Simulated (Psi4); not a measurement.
**BLYP/def2-TZVP run of SiH3Br (SMILES [SiH3]Br)**

What is the energy change on altering one bond length of SiH3Br at BLYP/def2-TZVP? The job is set up through a Python script.

The calculation is run with Psi4 1.11.

10 further runs of the same task are left out: 6 that didn't finish, 4 set aside as unsound or not needed.

**Experimental background.**

All values here refer to gaseous SiH₃Br and are taken from reference compilations.

Microwave spectroscopy gives the Si–Br bond length. One compilation lists 2.210 Å [4]; another lists 2.209 Å [3], an old value that is labelled as an equilibrium length but is probably an effective one. An effective length includes zero-point motion and would normally exceed the minimum-energy distance by a few thousandths of an ångström, more than the difference between the two entries.

Four of the molecule's six fundamentals, all from vibrational spectroscopy, are given here. The two Si–H stretches nearly coincide, with the symmetric ν₁ (a₁) at 2200 cm⁻¹ and the degenerate ν₄ (e) at 2196 cm⁻¹ [2]. The symmetric SiH₃ deformation ν₂ (a₁) lies at 930 cm⁻¹, and the Si–Br stretch ν₃ (a₁) at 430 cm⁻¹ [2]. These are observed transitions, not harmonic frequencies. Anharmonicity matters most for the Si–H stretches, whose harmonic wavenumbers lie higher by roughly 80 cm⁻¹, far more than the separation of ν₁ and ν₄.

Gas-phase measurement of the electric dipole moment gives a total of 1.33 ± 0.03 D [1].

Photoelectron spectroscopy of the gas gives a Si 2p binding energy of 108.0 eV [5], quoted as one energy for the 2p level as a whole.

Sources

[1] a printed reference work, on gas-phase electric dipole moments of inorganic molecules
[2] a printed reference work, on vibrational frequencies of small polyatomic molecules
[3] a printed reference work, on microwave rotational spectra and molecular bond lengths
[4] a printed reference work, on gas-phase molecular structures of inorganic molecules
[5] a printed reference work, on core-level binding energies from photoelectron spectroscopy

This is context; the session makes no direct comparison.

### Step 1. The molecule

The species is SiH3Br (5 atoms), meant as a singlet with charge 0. SMILES: `[SiH3]Br`. Geometry: relaxed at PBE0-D4/def2-TZVP.

Bond lengths: Si1–Br2 2.219 Å, Si1–H3 1.481 Å, Si1–H4 1.481 Å, Si1–H5 1.481 Å. Angles: Br2–Si1–H3 108.4°, Br2–Si1–H4 108.4°, Br2–Si1–H5 108.4°, H3–Si1–H4 110.5°, H3–Si1–H5 110.5°, H4–Si1–H5 110.5°.

### Step 2. The energy at BLYP/def2-TZVP

File brh3si.xyz:

```xyz
5
BrH3Si
Si    -0.147420     0.056100    -0.043220
Br     1.853020    -0.705130     0.543250
H     -1.064550    -0.105170     1.107850
H     -0.625550    -0.731350    -1.202270
H     -0.015510     1.485560    -0.405610
```

File brh3si.py:

```python
import psi4

psi4.set_memory(2200000000)
psi4.set_num_threads(1)
psi4.core.set_output_file('output.dat', False)

with open('brh3si.xyz') as f:
    atoms = ''.join(f.readlines()[2:])
m = psi4.geometry('0 1\n' + atoms + 'symmetry c1\nno_reorient\nno_com')

options = {'basis': 'def2-TZVP', 'puream': True, 'e_convergence': 1e-09, 'd_convergence': 1e-08, 'scf_type': 'pk', 'dft_radial_points': 99, 'dft_spherical_points': 590}
psi4.set_options(options)

result, w = psi4.energy('blyp', return_wfn=True)
psi4.oeprop(w, 'LOWDIN_CHARGES', 'DIPOLE', 'QUADRUPOLE')
print('E =', round(result, 9))
for k, v in sorted(psi4.core.scalar_variables().items()):
    print(f'{k:45s} {v:18.10f}')
```

On the command line:

```console
python brh3si.py
```

output.dat:

```text
[...]
  Running in c1 symmetry.
[...]
  Nuclear repulsion =  150.830234135502508
[...]
  Multiplicity = 1
[...]
  Nalpha       = 26
  Nbeta        = 26
[...]
    Number of basis functions: 103
[...]
   @RKS iter   1: -2865.09431560070061   -1.20609e+00   1.59187e-02 DIIS/ADIIS
[...]
   @RKS iter  10: -2865.50957403239181   -4.54747e-12   7.95054e-09 DIIS
[...]
    Orbital Energies [Eh]
    ---------------------
    Doubly Occupied:
       1A   -481.137627     2A    -65.498040     3A    -61.832752
       4A    -55.757353     5A    -55.754801     6A    -55.754801
       7A     -8.396900     8A     -6.276127     9A     -6.268412
      10A     -6.268412    11A     -5.083897    12A     -3.503843
      13A     -3.499811    14A     -3.499811    15A     -2.483347
      16A     -2.481160    17A     -2.481160    18A     -2.475397
      19A     -2.475397    20A     -0.710048    21A     -0.492602
      22A     -0.334682    23A     -0.334681    24A     -0.331290
      25A     -0.258809    26A     -0.258809
[...]
  @RKS Final Energy: -2865.50957403239181
   => Energetics <=
    Nuclear Repulsion Energy =            150.8302341355025078
    One-Electron Energy =               -4285.5465466962450591
    Two-Electron Energy =                1382.5574890597313242
    DFT Exchange-Correlation Energy =    -113.3507505313809247
    Empirical Dispersion Energy =           0.0000000000000000
    VV10 Nonlocal Energy =                  0.0000000000000000
    Total Energy =                      -2865.5095740323918108
[...]
 Multipole Moments:
 ------------------------------------------------------------------------------------
     Multipole            Electronic (a.u.)      Nuclear  (a.u.)        Total (a.u.)
 ------------------------------------------------------------------------------------
 L = 1.  Multiply by 2.5417464519 to convert [e a0] to [Debye]
 Dipole X            :       -115.8615864          115.4362069           -0.4253795
 Dipole Y            :         44.0887635          -43.9268917            0.1618719
 Dipole Z            :        -33.9671377           33.8424249           -0.1247128
 Magnitude           :                                                    0.4719147
 L = 2.  Multiply by 1.3450342976 to convert [e a0^2] to [Debye ang]
 Quadrupole XX       :       -461.3751263          435.6984294          -25.6766970
 Quadrupole XY       :        161.9176279         -161.7730568            0.1445711
[...]
```

On the terminal:

```text
E = -2865.509574032
CURRENT ENERGY                                  -2865.5095740324
CURRENT REFERENCE ENERGY                        -2865.5095740324
DD SOLVATION ENERGY                                 0.0000000000
DFT FUNCTIONAL TOTAL ENERGY                     -2865.5095740324
DFT TOTAL ENERGY                                -2865.5095740324
DFT VV10 ENERGY                                     0.0000000000
DFT XC ENERGY                                    -113.3507505314
GRID ELECTRONS ALPHA                               25.9999997958
GRID ELECTRONS BETA                                25.9999997958
GRID ELECTRONS TOTAL                               51.9999995917
NUCLEAR REPULSION ENERGY                          150.8302341355
ONE-ELECTRON ENERGY                             -4285.5465466962
PCM POLARIZATION ENERGY                             0.0000000000
PE ENERGY                                           0.0000000000
SCF ITERATION ENERGY                            -2865.5095740324
SCF ITERATIONS                                     10.0000000000
SCF TOTAL ENERGY                                -2865.5095740324
TWO-ELECTRON ENERGY                              1382.5574890597
XC GRID RADIAL POINTS                              99.0000000000
XC GRID SPHERICAL POINTS                          590.0000000000
XC GRID TOTAL POINTS                           277429.0000000000
```

Run time: 13 s. Hardware: 1 thread of Intel Xeon Platinum 8259CL at 2.50GHz (Skylake/Cascade Lake), shared host; peak memory 1.1 GiB.

### Step 3. The distorted shape: energy and gradient at BLYP/def2-TZVP

File calc.py:

```python
import psi4

psi4.set_memory('2200 MB')
psi4.set_num_threads(1)
psi4.set_output_file('output.dat', False)

m = psi4.geometry("""
0 1
Si    -0.00754757     0.55239340     0.57535546
Br     3.77273616    -0.88612282     1.68362314
H     -1.74067209     0.24763727     2.75056251
H     -1.18211818    -1.38205120    -2.27196103
H      0.24172621     3.25368131    -0.10946239
units au
symmetry c1
""")

options = {'basis': 'def2-TZVP', 'puream': True, 'e_convergence': 1e-09, 'd_convergence': 1e-08, 'scf_type': 'pk', 'dft_radial_points': 99, 'dft_spherical_points': 590}
psi4.set_options(options)

energy_value, wavefunction = psi4.gradient("blyp", return_wfn=True)
psi4.oeprop(wavefunction, "DIPOLE", "MULLIKEN_CHARGES", "QUADRUPOLE")
print('gradient / Eh bohr^-1')
print(energy_value.np.round(6))
print(f'energy = {wavefunction.energy():.10f} Eh')
for k, v in sorted(psi4.core.scalar_variables().items()):
    print(f'{k:45s} {v:18.10f}')
```

On the command line:

```console
python calc.py
```

output.dat (excerpt; [...] marks lines left out):

```text
[...]
  Running in c1 symmetry.
[...]
  Nuclear repulsion =  149.011603687984461
[...]
  Multiplicity = 1
[...]
  Nalpha       = 26
  Nbeta        = 26
[...]
    Number of basis functions: 103
[...]
   @RKS iter   1: -2865.06446080543901   -1.24974e+00   1.59106e-02 DIIS/ADIIS
[...]
   @RKS iter  11: -2865.47585070718742   -3.81988e-11   9.72297e-09 DIIS
[...]
  @RKS Final Energy: -2865.47585070718742
   => Energetics <=
    Nuclear Repulsion Energy =            149.0116036879844614
    One-Electron Energy =               -4281.5596279629235141
    Two-Electron Energy =                1380.3389626456698807
    DFT Exchange-Correlation Energy =    -113.2667890779183750
    Empirical Dispersion Energy =           0.0000000000000000
    VV10 Nonlocal Energy =                  0.0000000000000000
    Total Energy =                      -2865.4758507071874192
[...]
  -Total Gradient:
     Atom            X                  Y                   Z
    ------   -----------------  -----------------  -----------------
       1        0.022037628309     0.028399873322     0.045122130081
       2       -0.006962743772     0.002844651784    -0.001836472401
       3        0.001948658251     0.001313853116     0.000605496290
       4       -0.017837046282    -0.032137722109    -0.046141256289
       5        0.000808769705    -0.000416590792     0.002251093744
[...]
 Multipole Moments:
 ------------------------------------------------------------------------------------
     Multipole            Electronic (a.u.)      Nuclear  (a.u.)        Total (a.u.)
 ------------------------------------------------------------------------------------
 L = 1.  Multiply by 2.5417464519 to convert [e a0] to [Debye]
 Dipole X            :          9.9235118          -10.2157535           -0.2922416
 Dipole Y            :         -3.3298254            3.5998904            0.2700650
 Dipole Z            :          3.3784341           -3.2971475            0.0812866
 Magnitude           :                                                    0.4061376
 L = 2.  Multiply by 1.3450342976 to convert [e a0^2] to [Debye ang]
 Quadrupole XX       :       -207.6774052          183.3616246          -24.3157805
 Quadrupole XY       :         62.1315655          -63.1828936           -1.0513282
[...]
  Mulliken Charges: (a.u.)
   Center  Symbol    Alpha    Beta     Spin     Total
[...]
```

The script printed:

```text
gradient / Eh bohr^-1
[[ 0.022038  0.0284    0.045122]
 [-0.006963  0.002845 -0.001836]
 [ 0.001949  0.001314  0.000605]
 [-0.017837 -0.032138 -0.046141]
 [ 0.000809 -0.000417  0.002251]]
energy = -2865.4758507072 Eh
CURRENT ENERGY                                  -2865.4758507072
CURRENT REFERENCE ENERGY                        -2865.4758507072
DD SOLVATION ENERGY                                 0.0000000000
DFT FUNCTIONAL TOTAL ENERGY                     -2865.4758507072
DFT TOTAL ENERGY                                -2865.4758507072
DFT VV10 ENERGY                                     0.0000000000
DFT XC ENERGY                                    -113.2667890779
GRID ELECTRONS ALPHA                               25.9999998774
GRID ELECTRONS BETA                                25.9999998774
GRID ELECTRONS TOTAL                               51.9999997547
NUCLEAR REPULSION ENERGY                          149.0116036880
ONE-ELECTRON ENERGY                             -4281.5596279629
PCM POLARIZATION ENERGY                             0.0000000000
PE ENERGY                                           0.0000000000
SCF ITERATION ENERGY                            -2865.4758507072
SCF ITERATIONS                                     11.0000000000
SCF TOTAL ENERGY                                -2865.4758507072
TWO-ELECTRON ENERGY                              1380.3389626457
XC GRID RADIAL POINTS                              99.0000000000
XC GRID SPHERICAL POINTS                          590.0000000000
XC GRID TOTAL POINTS                           277915.0000000000
```

It took 26 s on 1 thread of Intel Xeon Platinum 8259CL at 2.50GHz (Skylake/Cascade Lake), shared host; peak memory 1.1 GiB.

### Step 4. Summary of results

At BLYP/def2-TZVP:

```
                                                          quantity           value
                                         first shape: total energy  -2865.50957 Eh
                                        first shape: dipole moment          1.20 D
                                          first shape: HOMO energy        -7.04 eV
                                          first shape: LUMO energy        -1.11 eV
                                        first shape: HOMO–LUMO gap         5.94 eV
                                     distorted shape: total energy  -2865.47585 Eh
                                    distorted shape: dipole moment          1.03 D
                                      distorted shape: HOMO energy        -6.95 eV
                                      distorted shape: LUMO energy        -1.56 eV
                                    distorted shape: HOMO–LUMO gap         5.38 eV
                         distorted shape: largest force on an atom      3.033 eV/Å
energy change with the Si1–H4 bond stretched from 1.481 to 1.925 Å        0.918 eV
```

In words: With the Si1–H4 bond stretched from 1.481 to 1.925 Å the energy rises by 0.92 eV (21.2 kcal/mol). The first shape isn't relaxed at this level, so the change isn't measured from a minimum. Mulliken charges (distorted shape) run from -0.19 on Br2 to +0.30 on Si1.
